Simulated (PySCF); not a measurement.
# One shape, several levels: GeF2 (SMILES [F][Ge][F])

Aim: a comparison of 6 runs (HF/STO-3G, HF/3-21G, BLYP/def2-TZVPP, PBE0/def2-TZVPP, SVWN5/def2-TZVPP, wB97X/def2-TZVPP) of GeF2. Input form: a Python script.

The calculation is run with PySCF 2.14.0.

3 further runs of the same task are left out: 3 set aside as unsound or not needed.

**What is known from experiment.**

Gas-phase and matrix data for the germanium difluoride molecule, GeF₂

All values here are compiled in reference works and describe the single GeF₂ molecule, not the solid difluoride. The structure is the best established part. Microwave spectroscopy of the gas gives an equilibrium Ge–F bond length of 1.7321 Å [3] and an equilibrium F–Ge–F angle of 97.17° [3] or 97.15° [4]. Being equilibrium parameters, they can be set directly beside a computed energy minimum. The electric dipole moment of the gas-phase molecule is 2.61 D [2].

The electronic origin T₀₀ of the lowest-lying ³B₁ state, measured from the ¹A₁ ground state by electronic spectroscopy of the gas, is 30582.7 cm⁻¹ [5]. It connects the vibrational ground levels of the two states and is neither a vertical excitation energy nor a difference between potential minima.

For the molecule held in a matrix, two sets of stretching wavenumbers are compiled. One places the symmetric stretch ν₁ at 692 cm⁻¹ and the antisymmetric stretch ν₃ at 663 cm⁻¹ [6]; the other has 685 and 655 cm⁻¹ [7]. The sets differ by 7 to 8 cm⁻¹, but in both the symmetric stretch is the higher of the two. The bend ν₂ is given as 263 cm⁻¹ [7], a value that may come from gas-phase work rather than from a matrix. Anharmonicity lowers the observed stretching fundamentals by roughly 1% relative to computed harmonic wavenumbers.

The enthalpy of formation of the gas from the elements at 298 K is −574 ± 20 kJ/mol [1]. An uncertainty of that size, about 0.2 eV per molecule, allows only a coarse check on computed energies.

Sources

[1] a printed reference work, on enthalpies of formation of free radicals
[2] a printed reference work, on electric dipole moments of small molecules
[3] a printed reference work, on gas-phase molecular structures, bond lengths and angles
[4] a printed reference work, on gas-phase structures of small inorganic molecules
[5] a printed reference work, on spectroscopy of triatomic heavy carbene analogs
[6] a printed reference work, on vibrational frequencies of triatomic metal halide molecules
[7] a printed reference work, on vibrational frequencies of triatomic metal halides

The runs below aren't set against these values.

## Step 1: The structure to begin with

GeF2: 3 atoms, total charge 0, spin state singlet. As SMILES, `[F][Ge][F]`. One bond was lengthened or shortened from a relaxed shape.

Bond lengths: F1–Ge2 2.007 Å, Ge2–F3 1.745 Å. Angles: F1–Ge2–F3 97.2°.

## Step 2: The energy at HF/STO-3G (run 1)

Contents of geometry.xyz:

```xyz
3

F     -0.872912    -1.222792    -0.620157
Ge     0.637500    -0.295200     0.320200
F      0.027600     1.332100     0.164100
```

Contents of job.py:

```python
from pyscf import gto, scf

mol = gto.M(
    atom='geometry.xyz',
    verbose=3,
    spin=0,
    max_memory=1860,
    basis='sto-3g',
    charge=0,
)

calc0 = scf.RHF(mol)
calc0.conv_tol = 1e-10
calc0.kernel()
if not calc0.converged:
    calc0 = calc0.newton().run(calc0.mo_coeff, calc0.mo_occ)

etot = calc0.e_tot
print('Final energy', etot)
```

Started as:

```
$ OMP_NUM_THREADS=1 python job.py
```

What it wrote:

```text
converged SCF energy = -2247.7732739242
Final energy -2247.7732739242037
```

Wall time 0.72 s (1 thread of Arm Neoverse V1, shared host); peak memory 0.099 GiB.

## Step 3: The energy at HF/3-21G (run 2)

Contents of input.xyz:

```xyz
3

F     -0.872912    -1.222792    -0.620157
Ge     0.637500    -0.295200     0.320200
F      0.027600     1.332100     0.164100
```

Contents of job.py:

```python
from pyscf import gto

mol = gto.Mole()
mol.atom = 'input.xyz'
mol.max_memory = 1860
mol.verbose = 3
mol.basis = '3-21g'
mol.build()

mf = mol.RHF()
mf.conv_tol = 1e-10
mf.kernel()
if not mf.converged:
    mf = mf.newton().run(mf.mo_coeff, mf.mo_occ)

etot = mf.e_tot
print(f'total energy: {etot:.8f} hartree')
```

Started as:

```
$ OMP_NUM_THREADS=1 python job.py
```

What it wrote:

```text
converged SCF energy = -2263.19899838702
total energy: -2263.19899839 hartree
```

Wall time 0.87 s (1 thread of Arm Neoverse V1, shared host); peak memory 0.12 GiB.

Runs 3 to 5 aren't shown in full; the table further down has their settings and results.

## Step 4: The energy at wB97X/def2-TZVPP (run 6)

Contents of input.py:

```python
from pyscf import gto, dft

molecule = gto.M(
    atom='''
F     -1.649565    -2.310742    -1.171927
Ge     1.204700    -0.557847     0.605090
F      0.052156     2.517304     0.310104
''',
    unit='bohr',
    basis='def2-tzvpp',
    verbose=4,
    max_memory=1860,
)

mf = dft.RKS(molecule, xc='wb97x')
mf.conv_tol = 1e-10
mf.grids.level = 5
mf.kernel()
if not mf.converged:
    mf = mf.newton().run(mf.mo_coeff, mf.mo_occ)

e_final = mf.e_tot
print('E(%s) = %.9f' % ('WB97X', e_final))
```

Started as:

```
$ OMP_NUM_THREADS=1 python input.py
```

What it wrote:

```text
PySCF version 2.14.0

[... 74 lines left out ...]
converged SCF energy = -2276.84199572153
E(WB97X) = -2276.841995722
```

It took 29 s on 1 thread of Arm Neoverse V1, shared host; peak memory 0.58 GiB.

## Step 5: The series

```
run             level  integration grid   energy (Eh)  dipole moment (D)  HOMO energy (eV)  LUMO energy (eV)  wall time
  1         HF/STO-3G                 –  -2247.773274               1.45             -6.92              4.58     0.72 s
  2          HF/3-21G                 –  -2263.198998               3.68            -11.38              0.23     0.87 s
  3   BLYP/def2-TZVPP                 5  -2276.909422               3.50             -7.77             -3.80       16 s
  4   PBE0/def2-TZVPP                 5  -2276.386821               3.71             -9.27             -3.12       16 s
  5  SVWN5/def2-TZVPP                 5  -2272.443063               3.48             -8.11             -4.12       10 s
  6  wB97X/def2-TZVPP                 5  -2276.841996               3.83            -11.60             -1.07       29 s
```

## Step 6: Outcome

```
            quantity           value
 run 6: total energy  -2276.84200 Eh
run 6: dipole moment          3.83 D
  run 6: HOMO energy       -11.60 eV
  run 6: LUMO energy        -1.07 eV
run 6: HOMO–LUMO gap        10.53 eV
```

**Reading.** The dipole moment (its size) runs from 1.45 D (HF/STO-3G) to 3.83 D (wB97X/def2-TZVPP). The two ends differ in method and basis. The HOMO–LUMO gap runs from 3.97 eV (BLYP/def2-TZVPP) to 11.60 eV (HF/3-21G). Totals of different functionals can't be ranked against each other. In run 1 the basis is minimal, so the values are rough. All runs together took 73 s, the longest 29 s.
